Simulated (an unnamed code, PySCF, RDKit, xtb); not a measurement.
# NaCl: from the formula to a structure, part 2 of 2

Task: start from the formula NaCl, draw up candidate structures, narrow them down in stages, and characterise the one that lies lowest at 298.15 K.

xtb, the unnamed code and PySCF; isolated molecules. The steps go on from the part before.

## 15. The cation at the same geometry (PBE0/def2-TZVPD)

The input, input.yaml:

```yaml
crystal:
  periodic: [false, false, false]
  atoms:
    - {symbol: Cl, position_ang: [0.000000, 0.000000, -1.181713]}
    - {symbol: Na, position_ang: [0.000000, 0.000000, 1.181713]}
basis:
  gaussian: {orbitals: def2-TZVPD}
total_charge: 1
magnetization: {spin_polarized: true, initial_magnetization: 1}
hamiltonian: {xc: pbe0}
```

On the command line:

```sh
$ dft run input.yaml --threads 1 --pin off --max-ram 2610MiB --events-out events.jsonl --progress --plain --runs-dir runs
```

Log:

```text
Warning: RAYON_NUM_THREADS=1 ignored (pool sized by the plan → 1); use --threads N
Functional definition: PBE0
  name "PBE0"
  parameter a = 0.25
  parameter kappa = 0.804
  parameter beta = 0.06672455060314922
  exchange = (1 - a)*pbe_x(kappa = kappa, mu = beta*pi^2/3) + a*exact_x
  correlation = pbe_c(beta = beta)
638 factors; their error is unknown
mean field evaluation 1: about -16922.8107 eV, gradient 2.3e1 eV
mean field evaluation 2: about -16924.0868 eV, gradient 1.7e1 eV
mean field evaluation 4: about -16924.9644 eV, gradient 2.6e-1 eV
mean field evaluation 8: about -16925.0188 eV, gradient 3.9e-3 eV
mean field evaluation 16: about -16924.6527 eV, gradient 5.0e0 eV
mean field -16925.01881537 eV, -621.9829692752 hartree, gradient 1.2e-5 eV, S^2 0.754162; 1 other end points of the search recorded, 0 dependent functions left out
reference -16925.01884395 eV, -621.9829703255 hartree; 14, 13 occupied and 67, 68 virtual orbitals, 638 factors
Total energy: -16925.01884395 eV, -621.9829703255 hartree
```

Run time: 3 s. Hardware: 1 thread of Intel Xeon Platinum 8488C (Sapphire Rapids), shared host.

Difference from the parent: 9.24 eV.

## 16. The anion at the same geometry (PBE0/def2-TZVPD)

input.yaml, as its differences from that of step 15:

```diff
@@ -7,4 +7,5 @@
   gaussian: {orbitals: def2-TZVPD}
-total_charge: 1
+hamiltonian: {xc: {name: PBE0}}
 magnetization: {spin_polarized: true, initial_magnetization: 1}
-hamiltonian: {xc: pbe0}
+scf: {lower_state_search: off}
+total_charge: -1
```

On the command line:

```sh
$ dft run input.yaml --threads 1 --pin off --max-ram 2610MiB --events-out events.jsonl --progress --plain --runs-dir runs
```

Log (excerpt; [...] marks lines left out):

```text
Warning: RAYON_NUM_THREADS=1 ignored (pool sized by the plan → 1); use --threads N
Functional definition: PBE0
  name "PBE0"
[...]
638 factors; their error is unknown
[...]
mean field -16935.02342783 eV, -622.3506320016 hartree, gradient 7.6e-6 eV, S^2 0.750074; 0 other end points of the search recorded, 0 dependent functions left out
reference -16935.02347206 eV, -622.3506336270 hartree; 15, 14 occupied and 66, 67 virtual orbitals, 638 factors
Total energy: -16935.02347206 eV, -622.3506336270 hartree
Checks for a lower state left out: stability, starts, cluster_reference, orbital_swaps, neighbouring_geometries, increment
```

Run time: 1.1 s. Hardware: 1 thread of Intel Xeon Platinum 8488C (Sapphire Rapids), shared host.

Parent less the species with the added electron: 0.76 eV.

## 17. The triplet at the same geometry (PBE0/def2-TZVPD)

The input, input.yaml:

```yaml
crystal:
  periodic: [false, false, false]
  atoms:
    - {symbol: Cl, position_ang: [0.000000, 0.000000, -1.181713]}
    - {symbol: Na, position_ang: [0.000000, 0.000000, 1.181713]}
basis:
  gaussian: {orbitals: def2-TZVPD}
magnetization: {spin_polarized: true, initial_magnetization: 2}
hamiltonian: {xc: pbe0}
```

On the command line:

```sh
$ dft run input.yaml --threads 1 --pin off --max-ram 2610MiB --events-out events.jsonl --progress --plain --runs-dir runs
```

Log:

```text
Warning: RAYON_NUM_THREADS=1 ignored (pool sized by the plan → 1); use --threads N
Functional definition: PBE0
  name "PBE0"
  parameter a = 0.25
  parameter kappa = 0.804
  parameter beta = 0.06672455060314922
  exchange = (1 - a)*pbe_x(kappa = kappa, mu = beta*pi^2/3) + a*exact_x
  correlation = pbe_c(beta = beta)
638 factors; their error is unknown
mean field evaluation 1: about -16929.4747 eV, gradient 5.3e0 eV
mean field evaluation 2: about -16929.6202 eV, gradient 2.0e0 eV
mean field evaluation 4: about -16929.6408 eV, gradient 9.7e-2 eV
mean field evaluation 8: about -16929.6949 eV, gradient 6.0e-4 eV
mean field evaluation 16: about -16929.6949 eV, gradient 4.1e-6 eV
mean field -16929.69488182 eV, -622.1548115476 hartree, gradient 4.1e-6 eV, S^2 2.004090; 1 other end points of the search recorded, 0 dependent functions left out
reference -16929.69491748 eV, -622.1548128579 hartree; 15, 13 occupied and 66, 68 virtual orbitals, 638 factors
Total energy: -16929.69491748 eV, -622.1548128579 hartree
```

It took 3.6 s on 1 thread of Intel Xeon Platinum 8488C (Sapphire Rapids), shared host.

It lies 4.57 eV above the singlet.

## 18. Stability of the closed-shell solution (PBE0/def2-SVP)

The input, run.py:

```python
from pyscf import gto, dft

mol = gto.M(
    atom=[
    ('Cl', (0.000000, 0.000000, -1.181713)),
    ('Na', (0.000000, 0.000000, 1.181713)),
],
    max_memory=1860,
    charge=0,
    basis='def2-svp',
    verbose=3,
)

mf = dft.RKS(mol, xc='pbe0')
mf = mf.density_fit(auxbasis='def2-universal-jkfit')
mf.max_cycle = 100
mf.grids.level = 3
mf.kernel()
if not mf.converged:
    mf = mf.newton().run(mf.mo_coeff, mf.mo_occ)

etot = mf.e_tot
print('Final energy', etot)
mo_i, mo_e, stable_i, stable_e = mf.stability(internal=True, external=True, return_status=True)
print('stable: internal', stable_i, 'external', stable_e)
```

On the command line:

```sh
$ OMP_NUM_THREADS=1 python run.py
```

Log:

```text
converged SCF energy = -622.101129009877
Final energy -622.1011290098766
<class 'pyscf.df.df_jk.DFRKS'> wavefunction is stable in the internal stability analysis
<class 'pyscf.df.df_jk.DFRKS'> wavefunction is stable in the real -> complex stability analysis
<class 'pyscf.df.df_jk.DFRKS'> wavefunction is stable in the RHF/RKS -> UHF/UKS stability analysis
stable: internal True external True
```

## 19. Summary of results

The summary covers parts 1 to 2.

```
                                                     quantity                                                                  value
                                       lowest structure found                                                 [Na][Cl], singlet, C∞v
                                                       funnel  3 starts, 1 minima at GFN2-xTB, 2 screening runs, 2 relaxed, 1 ranked
harmonic wavenumbers, lowest and highest (B3LYP-D4/def2-TZVP)                                                       361 and 361 cm⁻¹
                          rotational constants, same geometry                                                            0.2164 cm⁻¹
                              dipole moment (PBE0/def2-TZVPD)                                                                 8.83 D
                                HOMO energy (PBE0/def2-TZVPD)                                                               -6.53 eV
                                LUMO energy (PBE0/def2-TZVPD)                                                               -1.68 eV
                              HOMO–LUMO gap (PBE0/def2-TZVPD)                                                                4.86 eV
                   lowest excitation (TD-CAM-B3LYP/def2-SVPD)                                                    4.07 eV (f = 0.016)
          lowest triplet excitation, same level, Tamm-Dancoff                                                                3.99 eV
                                   vertical ionisation energy                                                                9.24 eV
                                   vertical electron affinity                                                                0.76 eV
                                vertical triplet less singlet                                                               +4.57 eV
```

What this shows: The search ends on `[Na][Cl]`. Measured dipole moment: 9.002 D (Liu, Meijer, Perez-Rios, Phys. Chem. Chem. Phys. 22 (2020) 24191); the calculated dipole moment, 8.83 D, differs by -0.18 D. A measured ionisation energy is 8.92 eV (a printed reference work, data compilation). The calculated vertical ionisation energy of 9.24 eV is off by +0.32 eV. Unless marked vertical, the measured value is likely adiabatic, which lies below the vertical one, so the like-for-like miss differs. Measured bands beside the harmonic value that lies nearest after scaling by 0.96 (printed unscaled): 364.6 cm⁻¹ (a printed reference work, textbook), calculated 361 cm⁻¹. The calculated value lies -0.9 % away; anharmonicity is left out, and bands are matched by nearness alone, so a match can be wrong and a large miss can look smaller than it is. Two atoms have one connectivity; only another electronic state could lie lower.
